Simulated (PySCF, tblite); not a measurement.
# Br₂: fragmentation of the cation, part 2 of 4

tblite 0.8.0 and PySCF 2.14.0. Atoms count from 0.

## 18. Single point (Br2): PBE0-D3(BJ)/ma-def2-SVP

Geometry: PBE0-D3(BJ)/def2-SVP, that of another charge or spin state.

What the job is given:

```
{"job": {"kind": "sp", "xc": "PBE0", "basis": "ma-def2-SVP", "d3": "d3bj", "grid": 2}, "charge": 0, "multiplicity": 1}
Br     0.987731    -0.351628     0.327677
Br    -0.976952     0.356907    -0.384210
```

Output:

```text
coarse grid: 14664 points
cycle   1  E = -5147.0753234958  dE = -1.934e+00  |g| = 1.975e-01  |ddm| = 1.732e+00
cycle   2  E = -5147.0772185838  dE = -1.895e-03  |g| = 1.577e-01  |ddm| = 2.407e-01
cycle   3  E = -5147.0806620464  dE = -3.443e-03  |g| = 1.113e-02  |ddm| = 1.419e-01
cycle   4  E = -5147.0806929597  dE = -3.091e-05  |g| = 3.480e-03  |ddm| = 1.561e-02
cycle   5  E = -5147.0806962772  dE = -3.317e-06  |g| = 2.010e-04  |ddm| = 3.683e-03
final grid: 26152 points
cycle   6  E = -5147.0806456262  dE = -1.912e-08  |g| = 1.372e-04  |ddm| = 4.677e-04
cycle   7  E = -5147.0806456272  dE = -1.029e-09  |g| = 1.031e-04  |ddm| = 1.961e-04
cycle   8  E = -5147.0806456283  dE = -1.130e-09  |g| = 2.600e-06  |ddm| = 7.385e-05
converged SCF energy = -5147.0806456283
```

It took 0.75 s on 1 thread of Arm Neoverse V1, shared host.

## 19. Single point (Br₂+ (doublet), Br[Br+]): PBE0-D3(BJ)/ma-def2-SVP

Geometry: PBE0-D3(BJ)/def2-SVP.

What the job is given:

```
{"job": {"kind": "sp", "xc": "PBE0", "basis": "ma-def2-SVP", "d3": "d3bj", "grid": 2}, "charge": 1, "multiplicity": 2}
Br     0.987731    -0.351628     0.327677
Br    -0.976952     0.356907    -0.384210
```

Output:

```text
final grid: 26152 points
cycle   1  E = -5146.6856908982  dE = -1.667e-02  |g| = 1.427e-01  |ddm| = 5.268e-01
cycle   2  E = -5146.6880575042  dE = -2.367e-03  |g| = 1.268e-01  |ddm| = 2.970e-01
cycle   3  E = -5146.6924874227  dE = -4.430e-03  |g| = 4.412e-03  |ddm| = 1.082e-01
cycle   4  E = -5146.6924960589  dE = -8.636e-06  |g| = 1.494e-03  |ddm| = 8.776e-03
cycle   5  E = -5146.6924972511  dE = -1.192e-06  |g| = 2.229e-04  |ddm| = 1.689e-03
cycle   6  E = -5146.6924972925  dE = -4.135e-08  |g| = 9.970e-06  |ddm| = 4.840e-04
cycle   7  E = -5146.6924972926  dE = -1.000e-10  |g| = 1.095e-06  |ddm| = 3.347e-05
converged SCF energy = -5146.6924972926
```

Run time: 1.1 s. Hardware: 1 thread of Arm Neoverse V1, shared host.

## 20. Fragmentation of the cation: PBE0-D3(BJ)/ma-def2-SVP

This step combines the energies above: geometries from PBE0-D3(BJ)/def2-SVP, zero-point and thermal terms from GFN2-xTB.

What the job is given:

```
{"job": {"kind": "ms", "cap": 8, "geom": {"xc": "PBE0", "basis": "def2-SVP", "d3": "d3bj", "grid": 1}, "level": {"xc": "PBE0", "basis": "ma-def2-SVP", "d3": "d3bj"}}, "charge": 0, "multiplicity": 1}
Br     1.149970    -0.042681     0.037224
Br    -1.144722     0.045422    -0.065464
```

Output:

```text
fragmentation thresholds of the radical cation, PBE0-D3(BJ)/ma-def2-SVP // PBE0-D3(BJ)/def2-SVP
```

Wall time 3.8 s (1 thread of Arm Neoverse V1, shared host).

Key values:

```csv
quantity,value
vertical ionisation,10.71 eV
adiabatic ionisation,10.64 eV
```

No fragmentation channel was computed in this job.

## 21. Single point (Br2): TPSSh-D3(BJ)/def2-TZVP

Geometry: PBE0-D3(BJ)/def2-SVP.

What the job is given:

```
{"job": {"kind": "sp", "xc": "TPSSh", "basis": "def2-TZVP", "d3": "d3bj", "grid": 3}, "charge": 0, "multiplicity": 1}
Br     1.149970    -0.042681     0.037224
Br    -1.144722     0.045422    -0.065464
```

Output:

```text
coarse grid: 14664 points
cycle   1  E = -5148.1168465819  dE = -1.975e+00  |g| = 5.010e-01  |ddm| = 1.656e+00
cycle   2  E = -5148.1215344623  dE = -4.688e-03  |g| = 3.986e-01  |ddm| = 3.380e-01
cycle   3  E = -5148.1321482504  dE = -1.061e-02  |g| = 3.059e-02  |ddm| = 1.942e-01
cycle   4  E = -5148.1323515787  dE = -2.033e-04  |g| = 9.784e-03  |ddm| = 3.391e-02
cycle   5  E = -5148.1323764462  dE = -2.487e-05  |g| = 8.021e-04  |ddm| = 7.598e-03
cycle   6  E = -5148.1323765726  dE = -1.265e-07  |g| = 1.229e-04  |ddm| = 1.042e-03
final grid: 40848 points
cycle   7  E = -5148.1322413792  dE = -1.185e-08  |g| = 9.312e-05  |ddm| = 4.027e-04
cycle   8  E = -5148.1322413795  dE = -3.602e-10  |g| = 9.248e-05  |ddm| = 1.530e-04
converged SCF energy = -5148.1322413795
```

It took 1.7 s on 1 thread of Arm Neoverse V1, shared host.

## 22. Single point (Br2+ (doublet)): TPSSh-D3(BJ)/def2-TZVP

Geometry: PBE0-D3(BJ)/def2-SVP, that of another charge or spin state.

What the job is given:

```
{"job": {"kind": "sp", "xc": "TPSSh", "basis": "def2-TZVP", "d3": "d3bj", "grid": 3}, "charge": 1, "multiplicity": 2}
Br     1.149970    -0.042681     0.037224
Br    -1.144722     0.045422    -0.065464
```

Output:

```text
final grid: 40848 points
cycle   1  E = -5147.7373347180  dE = -1.506e-02  |g| = 1.713e-01  |ddm| = 4.885e-01
cycle   2  E = -5147.7378815808  dE = -5.469e-04  |g| = 1.771e-01  |ddm| = 2.677e-01
cycle   3  E = -5147.7465010136  dE = -8.619e-03  |g| = 1.013e-02  |ddm| = 1.114e-01
cycle   4  E = -5147.7465360996  dE = -3.509e-05  |g| = 4.283e-03  |ddm| = 1.230e-02
cycle   5  E = -5147.7465451970  dE = -9.097e-06  |g| = 2.598e-04  |ddm| = 3.440e-03
cycle   6  E = -5147.7465452511  dE = -5.414e-08  |g| = 1.978e-05  |ddm| = 4.172e-04
cycle   7  E = -5147.7465452514  dE = -2.383e-10  |g| = 2.573e-06  |ddm| = 2.960e-05
converged SCF energy = -5147.7465452514
```

Wall time 3.6 s (1 thread of Arm Neoverse V1, shared host).

## 23. Single point (Br₂): TPSSh-D3(BJ)/def2-TZVP

Geometry: PBE0-D3(BJ)/def2-SVP, that of another charge or spin state.

What the job is given:

```
{"job": {"kind": "sp", "xc": "TPSSh", "basis": "def2-TZVP", "d3": "d3bj", "grid": 3}, "charge": 0, "multiplicity": 1}
Br     0.987731    -0.351628     0.327677
Br    -0.976952     0.356907    -0.384210
```

Output:

```text
coarse grid: 14664 points
cycle   1  E = -5148.1145307847  dE = -1.895e+00  |g| = 4.975e-01  |ddm| = 1.694e+00
cycle   2  E = -5148.1187476473  dE = -4.217e-03  |g| = 3.971e-01  |ddm| = 3.336e-01
cycle   3  E = -5148.1295208762  dE = -1.077e-02  |g| = 3.281e-02  |ddm| = 1.967e-01
cycle   4  E = -5148.1297647822  dE = -2.439e-04  |g| = 9.302e-03  |ddm| = 3.588e-02
cycle   5  E = -5148.1297864897  dE = -2.171e-05  |g| = 7.815e-04  |ddm| = 7.239e-03
cycle   6  E = -5148.1297866048  dE = -1.151e-07  |g| = 1.180e-04  |ddm| = 1.053e-03
final grid: 40848 points
cycle   7  E = -5148.1296473737  dE = -4.932e-08  |g| = 1.330e-04  |ddm| = 9.004e-04
cycle   8  E = -5148.1296473746  dE = -9.159e-10  |g| = 1.324e-04  |ddm| = 2.217e-04
cycle   9  E = -5148.1296473762  dE = -1.628e-09  |g| = 8.305e-06  |ddm| = 8.390e-05
converged SCF energy = -5148.1296473762
```

It took 2 s on 1 thread of Arm Neoverse V1, shared host.

## 24. Single point (Br₂+ (doublet), Br[Br+]): TPSSh-D3(BJ)/def2-TZVP

Geometry: PBE0-D3(BJ)/def2-SVP.

What the job is given:

```
{"job": {"kind": "sp", "xc": "TPSSh", "basis": "def2-TZVP", "d3": "d3bj", "grid": 3}, "charge": 1, "multiplicity": 2}
Br     0.987731    -0.351628     0.327677
Br    -0.976952     0.356907    -0.384210
```

Output:

```text
final grid: 40848 points
cycle   1  E = -5147.7396365896  dE = -1.498e-02  |g| = 1.738e-01  |ddm| = 4.950e-01
cycle   2  E = -5147.7400381080  dE = -4.015e-04  |g| = 1.810e-01  |ddm| = 2.724e-01
cycle   3  E = -5147.7491345327  dE = -9.096e-03  |g| = 9.672e-03  |ddm| = 1.143e-01
cycle   4  E = -5147.7491659128  dE = -3.138e-05  |g| = 4.107e-03  |ddm| = 1.203e-02
cycle   5  E = -5147.7491740796  dE = -8.167e-06  |g| = 2.723e-04  |ddm| = 3.297e-03
cycle   6  E = -5147.7491741385  dE = -5.889e-08  |g| = 2.112e-05  |ddm| = 4.293e-04
cycle   7  E = -5147.7491741388  dE = -3.474e-10  |g| = 2.623e-06  |ddm| = 3.091e-05
converged SCF energy = -5147.7491741388
```

Run time: 3.7 s. Hardware: 1 thread of Arm Neoverse V1, shared host.

## 25. Fragmentation of the cation: TPSSh-D3(BJ)/def2-TZVP

This step combines the energies above: geometries from PBE0-D3(BJ)/def2-SVP, zero-point and thermal terms from GFN2-xTB.

What the job is given:

```
{"job": {"kind": "ms", "cap": 8, "geom": {"xc": "PBE0", "basis": "def2-SVP", "d3": "d3bj", "grid": 1}, "level": {"xc": "TPSSh", "basis": "def2-TZVP", "d3": "d3bj", "grid": 3}}, "charge": 0, "multiplicity": 1}
Br     1.149970    -0.042681     0.037224
Br    -1.144722     0.045422    -0.065464
```

Output:

```text
fragmentation thresholds of the radical cation, TPSSh-D3(BJ)/def2-TZVP // PBE0-D3(BJ)/def2-SVP
```

It took 11 s on 1 thread of Arm Neoverse V1, shared host.

From this job:

```csv
quantity,value
vertical ionisation,10.50 eV
adiabatic ionisation,10.42 eV
```

No fragmentation channel was computed in this job.

## 26. Single point (Br₂): PBE0-D3(BJ)/def2-TZVPD

Geometry: PBE0-D3(BJ)/def2-SVP.

What the job is given:

```
{"job": {"kind": "sp", "xc": "PBE0", "basis": "def2-TZVPD", "d3": "d3bj", "grid": 2}, "charge": 0, "multiplicity": 1}
Br     1.149970    -0.042681     0.037224
Br    -1.144722     0.045422    -0.065464
```

Output:

```text
coarse grid: 14664 points
cycle   1  E = -5147.6967837018  dE = -1.990e+00  |g| = 4.158e-01  |ddm| = 1.609e+00
cycle   2  E = -5147.7014035845  dE = -4.620e-03  |g| = 3.188e-01  |ddm| = 3.040e-01
cycle   3  E = -5147.7090690823  dE = -7.665e-03  |g| = 2.255e-02  |ddm| = 1.635e-01
cycle   4  E = -5147.7091807631  dE = -1.117e-04  |g| = 7.928e-03  |ddm| = 2.334e-02
cycle   5  E = -5147.7091970108  dE = -1.625e-05  |g| = 5.815e-04  |ddm| = 6.028e-03
cycle   6  E = -5147.7091970695  dE = -5.871e-08  |g| = 9.434e-05  |ddm| = 7.047e-04
final grid: 26152 points
cycle   7  E = -5147.7091939279  dE = -3.477e-09  |g| = 8.762e-05  |ddm| = 2.402e-04
converged SCF energy = -5147.7091939279
```

Run time: 1.3 s. Hardware: 1 thread of Arm Neoverse V1, shared host.

## 27. Single point (Br2+ (doublet)): PBE0-D3(BJ)/def2-TZVPD

Geometry: PBE0-D3(BJ)/def2-SVP, that of another charge or spin state.

What the job is given:

```
{"job": {"kind": "sp", "xc": "PBE0", "basis": "def2-TZVPD", "d3": "d3bj", "grid": 2}, "charge": 1, "multiplicity": 2}
Br     1.149970    -0.042681     0.037224
Br    -1.144722     0.045422    -0.065464
```

Output:

```text
final grid: 26152 points
cycle   1  E = -5147.3121887552  dE = -1.758e-02  |g| = 1.565e-01  |ddm| = 4.096e-01
cycle   2  E = -5147.3141124918  dE = -1.924e-03  |g| = 1.462e-01  |ddm| = 2.294e-01
cycle   3  E = -5147.3195837651  dE = -5.471e-03  |g| = 6.673e-03  |ddm| = 8.764e-02
cycle   4  E = -5147.3195985191  dE = -1.475e-05  |g| = 2.983e-03  |ddm| = 8.633e-03
cycle   5  E = -5147.3196027592  dE = -4.240e-06  |g| = 4.051e-04  |ddm| = 2.372e-03
cycle   6  E = -5147.3196028999  dE = -1.407e-07  |g| = 2.326e-05  |ddm| = 6.366e-04
cycle   7  E = -5147.3196029004  dE = -4.757e-10  |g| = 2.954e-06  |ddm| = 4.375e-05
converged SCF energy = -5147.3196029004
```

Run time: 2.1 s. Hardware: 1 thread of Arm Neoverse V1, shared host.

## 28. Single point (Br₂): PBE0-D3(BJ)/def2-TZVPD

Geometry: PBE0-D3(BJ)/def2-SVP, that of another charge or spin state.

What the job is given:

```
{"job": {"kind": "sp", "xc": "PBE0", "basis": "def2-TZVPD", "d3": "d3bj", "grid": 2}, "charge": 0, "multiplicity": 1}
Br     0.987731    -0.351628     0.327677
Br    -0.976952     0.356907    -0.384210
```

Output:

```text
coarse grid: 14664 points
cycle   1  E = -5147.6951325803  dE = -1.903e+00  |g| = 4.140e-01  |ddm| = 1.638e+00
cycle   2  E = -5147.6993571296  dE = -4.225e-03  |g| = 3.200e-01  |ddm| = 3.028e-01
cycle   3  E = -5147.7074012820  dE = -8.044e-03  |g| = 2.390e-02  |ddm| = 1.675e-01
cycle   4  E = -5147.7075321114  dE = -1.308e-04  |g| = 7.627e-03  |ddm| = 2.469e-02
cycle   5  E = -5147.7075467232  dE = -1.461e-05  |g| = 6.040e-04  |ddm| = 5.808e-03
cycle   6  E = -5147.7075467832  dE = -6.000e-08  |g| = 9.517e-05  |ddm| = 7.458e-04
final grid: 26152 points
cycle   7  E = -5147.7075442697  dE = -2.172e-08  |g| = 9.908e-05  |ddm| = 5.519e-04
cycle   8  E = -5147.7075442701  dE = -4.511e-10  |g| = 8.928e-05  |ddm| = 1.321e-04
converged SCF energy = -5147.7075442701
```

Run time: 1.4 s. Hardware: 1 thread of Arm Neoverse V1, shared host.

## 29. Single point (Br2+ (doublet), Br[Br+]): PBE0-D3(BJ)/def2-TZVPD

Geometry: PBE0-D3(BJ)/def2-SVP.

What the job is given:

```
{"job": {"kind": "sp", "xc": "PBE0", "basis": "def2-TZVPD", "d3": "d3bj", "grid": 2}, "charge": 1, "multiplicity": 2}
Br     0.987731    -0.351628     0.327677
Br    -0.976952     0.356907    -0.384210
```

Output:

```text
final grid: 26152 points
cycle   1  E = -5147.3157899158  dE = -1.762e-02  |g| = 1.590e-01  |ddm| = 4.135e-01
cycle   2  E = -5147.3176880129  dE = -1.898e-03  |g| = 1.495e-01  |ddm| = 2.343e-01
cycle   3  E = -5147.3234651657  dE = -5.777e-03  |g| = 6.404e-03  |ddm| = 9.014e-02
cycle   4  E = -5147.3234789197  dE = -1.375e-05  |g| = 2.819e-03  |ddm| = 8.511e-03
cycle   5  E = -5147.3234826112  dE = -3.692e-06  |g| = 4.213e-04  |ddm| = 2.271e-03
cycle   6  E = -5147.3234827584  dE = -1.472e-07  |g| = 2.378e-05  |ddm| = 6.412e-04
cycle   7  E = -5147.3234827589  dE = -5.184e-10  |g| = 3.017e-06  |ddm| = 4.484e-05
converged SCF energy = -5147.3234827589
```

Wall time 2.2 s (1 thread of Arm Neoverse V1, shared host).

## 30. Fragmentation of the cation: PBE0-D3(BJ)/def2-TZVPD

This step combines the energies above: geometries from PBE0-D3(BJ)/def2-SVP, zero-point and thermal terms from GFN2-xTB.

What the job is given:

```
{"job": {"kind": "ms", "cap": 8, "geom": {"xc": "PBE0", "basis": "def2-SVP", "d3": "d3bj", "grid": 1}, "level": {"xc": "PBE0", "basis": "def2-TZVPD", "d3": "d3bj"}}, "charge": 0, "multiplicity": 1}
Br     1.149970    -0.042681     0.037224
Br    -1.144722     0.045422    -0.065464
```

Output:

```text
fragmentation thresholds of the radical cation, PBE0-D3(BJ)/def2-TZVPD // PBE0-D3(BJ)/def2-SVP
```

Wall time 7.1 s (1 thread of Arm Neoverse V1, shared host).

In short:

```csv
quantity,value
vertical ionisation,10.60 eV
adiabatic ionisation,10.50 eV
```

No fragmentation channel was computed in this job.

## 31. Single point (Br₂): HF/def2-TZVP

Geometry: PBE0-D3(BJ)/def2-SVP.

What the job is given:

```
{"job": {"kind": "sp", "xc": "HF", "basis": "def2-TZVP", "grid": 2}, "charge": 0, "multiplicity": 1}
Br     1.149970    -0.042681     0.037224
Br    -1.144722     0.045422    -0.065464
```

Output:

```text
final grid: 26152 points
cycle   1  E = -5144.8037705913  dE = -2.060e+00  |g| = 2.908e-01  |ddm| = 1.571e+00
cycle   2  E = -5144.8175724273  dE = -1.380e-02  |g| = 1.462e-01  |ddm| = 2.574e-01
cycle   3  E = -5144.8202929164  dE = -2.720e-03  |g| = 1.739e-02  |ddm| = 8.771e-02
cycle   4  E = -5144.8204369397  dE = -1.440e-04  |g| = 4.076e-03  |ddm| = 2.092e-02
cycle   5  E = -5144.8204469126  dE = -9.973e-06  |g| = 1.010e-03  |ddm| = 5.027e-03
cycle   6  E = -5144.8204473207  dE = -4.082e-07  |g| = 1.738e-04  |ddm| = 1.112e-03
cycle   7  E = -5144.8204473327  dE = -1.199e-08  |g| = 2.518e-05  |ddm| = 2.391e-04
cycle   8  E = -5144.8204473330  dE = -2.719e-10  |g| = 2.554e-06  |ddm| = 5.073e-05
converged SCF energy = -5144.8204473330
```

Run time: 0.57 s. Hardware: 1 thread of Arm Neoverse V1, shared host.

## 32. Single point (Br2+ (doublet)): HF/def2-TZVP

Geometry: PBE0-D3(BJ)/def2-SVP, that of another charge or spin state.

What the job is given:

```
{"job": {"kind": "sp", "xc": "HF", "basis": "def2-TZVP", "grid": 2}, "charge": 1, "multiplicity": 2}
Br     1.149970    -0.042681     0.037224
Br    -1.144722     0.045422    -0.065464
```

Output:

```text
final grid: 26152 points
cycle   1  E = -5144.4393461334  dE = -2.527e-02  |g| = 9.108e-02  |ddm| = 3.464e-01
cycle   2  E = -5144.4419980685  dE = -2.652e-03  |g| = 4.354e-02  |ddm| = 8.323e-02
cycle   3  E = -5144.4425074474  dE = -5.094e-04  |g| = 1.006e-02  |ddm| = 2.327e-02
cycle   4  E = -5144.4426479830  dE = -1.405e-04  |g| = 1.761e-03  |ddm| = 1.975e-02
cycle   5  E = -5144.4426519032  dE = -3.920e-06  |g| = 5.532e-04  |ddm| = 3.095e-03
cycle   6  E = -5144.4426522242  dE = -3.211e-07  |g| = 1.584e-04  |ddm| = 8.063e-04
cycle   7  E = -5144.4426522561  dE = -3.185e-08  |g| = 2.605e-05  |ddm| = 2.755e-04
cycle   8  E = -5144.4426522570  dE = -9.186e-10  |g| = 7.895e-06  |ddm| = 5.118e-05
converged SCF energy = -5144.4426522570
```

It took 0.82 s on 1 thread of Arm Neoverse V1, shared host.

## 33. Single point (Br₂): HF/def2-TZVP

Geometry: PBE0-D3(BJ)/def2-SVP, that of another charge or spin state.

What the job is given:

```
{"job": {"kind": "sp", "xc": "HF", "basis": "def2-TZVP", "grid": 2}, "charge": 0, "multiplicity": 1}
Br     0.987731    -0.351628     0.327677
Br    -0.976952     0.356907    -0.384210
```

Output:

```text
final grid: 26152 points
cycle   1  E = -5144.8004891341  dE = -1.938e+00  |g| = 3.006e-01  |ddm| = 1.608e+00
cycle   2  E = -5144.8154494506  dE = -1.496e-02  |g| = 1.536e-01  |ddm| = 2.709e-01
cycle   3  E = -5144.8185817009  dE = -3.132e-03  |g| = 1.774e-02  |ddm| = 9.408e-02
cycle   4  E = -5144.8187338697  dE = -1.522e-04  |g| = 4.371e-03  |ddm| = 2.188e-02
cycle   5  E = -5144.8187448516  dE = -1.098e-05  |g| = 1.179e-03  |ddm| = 5.291e-03
cycle   6  E = -5144.8187454101  dE = -5.585e-07  |g| = 1.687e-04  |ddm| = 1.340e-03
cycle   7  E = -5144.8187454213  dE = -1.123e-08  |g| = 2.368e-05  |ddm| = 2.377e-04
cycle   8  E = -5144.8187454216  dE = -2.256e-10  |g| = 2.473e-06  |ddm| = 4.811e-05
converged SCF energy = -5144.8187454216
```

It took 0.57 s on 1 thread of Arm Neoverse V1, shared host.

## 34. Single point (Br2+ (doublet), Br[Br+]): HF/def2-TZVP

Geometry: PBE0-D3(BJ)/def2-SVP.

What the job is given:

```
{"job": {"kind": "sp", "xc": "HF", "basis": "def2-TZVP", "grid": 2}, "charge": 1, "multiplicity": 2}
Br     0.987731    -0.351628     0.327677
Br    -0.976952     0.356907    -0.384210
```

Output:

```text
final grid: 26152 points
cycle   1  E = -5144.4454696907  dE = -2.566e-02  |g| = 9.277e-02  |ddm| = 3.510e-01
cycle   2  E = -5144.4482024145  dE = -2.733e-03  |g| = 4.456e-02  |ddm| = 8.496e-02
cycle   3  E = -5144.4487331486  dE = -5.307e-04  |g| = 1.019e-02  |ddm| = 2.379e-02
cycle   4  E = -5144.4488751109  dE = -1.420e-04  |g| = 1.830e-03  |ddm| = 1.941e-02
cycle   5  E = -5144.4488792322  dE = -4.121e-06  |g| = 5.758e-04  |ddm| = 3.092e-03
cycle   6  E = -5144.4488795819  dE = -3.497e-07  |g| = 1.596e-04  |ddm| = 8.502e-04
cycle   7  E = -5144.4488796143  dE = -3.249e-08  |g| = 2.666e-05  |ddm| = 2.777e-04
cycle   8  E = -5144.4488796153  dE = -9.668e-10  |g| = 8.176e-06  |ddm| = 5.390e-05
converged SCF energy = -5144.4488796153
```

It took 0.82 s on 1 thread of Arm Neoverse V1, shared host.

## 35. Fragmentation of the cation: HF/def2-TZVP

This step combines the energies above: geometries from PBE0-D3(BJ)/def2-SVP, zero-point and thermal terms from GFN2-xTB.

What the job is given:

```
{"job": {"kind": "ms", "cap": 8, "geom": {"xc": "PBE0", "basis": "def2-SVP", "d3": "d3bj", "grid": 1}, "level": {"xc": "HF", "basis": "def2-TZVP"}}, "charge": 0, "multiplicity": 1}
Br     1.149970    -0.042681     0.037224
Br    -1.144722     0.045422    -0.065464
```

Output:

```text
fragmentation thresholds of the radical cation, HF/def2-TZVP // PBE0-D3(BJ)/def2-SVP
```

Wall time 2.9 s (1 thread of Arm Neoverse V1, shared host).

In short:

```csv
quantity,value
vertical ionisation,10.28 eV
adiabatic ionisation,10.11 eV
```

No fragmentation channel was computed in this job.

## 36. Single point (Br2): TPSS-D3(BJ)/def2-TZVP

Geometry: PBE0-D3(BJ)/def2-SVP.

What the job is given:

```
{"job": {"kind": "sp", "xc": "TPSS", "basis": "def2-TZVP", "d3": "d3bj", "grid": 3}, "charge": 0, "multiplicity": 1}
Br     1.149970    -0.042681     0.037224
Br    -1.144722     0.045422    -0.065464
```

Output:

```text
coarse grid: 14664 points
cycle   1  E = -5148.1030831251  dE = -1.966e+00  |g| = 5.589e-01  |ddm| = 1.669e+00
cycle   2  E = -5148.1076304765  dE = -4.547e-03  |g| = 4.612e-01  |ddm| = 3.742e-01
cycle   3  E = -5148.1209007916  dE = -1.327e-02  |g| = 3.721e-02  |ddm| = 2.191e-01
cycle   4  E = -5148.1211954608  dE = -2.947e-04  |g| = 1.190e-02  |ddm| = 4.381e-02
cycle   5  E = -5148.1212327213  dE = -3.726e-05  |g| = 1.125e-03  |ddm| = 9.430e-03
cycle   6  E = -5148.1212330187  dE = -2.974e-07  |g| = 1.523e-04  |ddm| = 1.536e-03
final grid: 40848 points
cycle   7  E = -5148.1210833341  dE = -1.508e-08  |g| = 1.219e-04  |ddm| = 4.849e-04
cycle   8  E = -5148.1210833347  dE = -5.366e-10  |g| = 1.299e-04  |ddm| = 2.194e-04
cycle   9  E = -5148.1210833363  dE = -1.610e-09  |g| = 8.517e-06  |ddm| = 8.692e-05
converged SCF energy = -5148.1210833363
```

It took 3.8 s on 1 thread of Arm Neoverse V1, shared host.

## 37. Single point (Br2+ (doublet)): TPSS-D3(BJ)/def2-TZVP

Geometry: PBE0-D3(BJ)/def2-SVP, that of another charge or spin state.

What the job is given:

```
{"job": {"kind": "sp", "xc": "TPSS", "basis": "def2-TZVP", "d3": "d3bj", "grid": 3}, "charge": 1, "multiplicity": 2}
Br     1.149970    -0.042681     0.037224
Br    -1.144722     0.045422    -0.065464
```

Output:

```text
final grid: 40848 points
cycle   1  E = -5147.7277751369  dE = -1.293e-02  |g| = 1.870e-01  |ddm| = 5.148e-01
cycle   2  E = -5147.7262128731  dE =  1.562e-03  |g| = 2.110e-01  |ddm| = 3.199e-01
cycle   3  E = -5147.7391697860  dE = -1.296e-02  |g| = 1.441e-02  |ddm| = 1.406e-01
cycle   4  E = -5147.7392490967  dE = -7.931e-05  |g| = 5.535e-03  |ddm| = 1.699e-02
cycle   5  E = -5147.7392647888  dE = -1.569e-05  |g| = 2.027e-04  |ddm| = 4.728e-03
cycle   6  E = -5147.7392648170  dE = -2.820e-08  |g| = 1.917e-05  |ddm| = 3.374e-04
cycle   7  E = -5147.7392648172  dE = -2.483e-10  |g| = 2.698e-06  |ddm| = 2.471e-05
converged SCF energy = -5147.7392648172
```

It took 4.7 s on 1 thread of Arm Neoverse V1, shared host.

(Continued in part 3 of 4.)
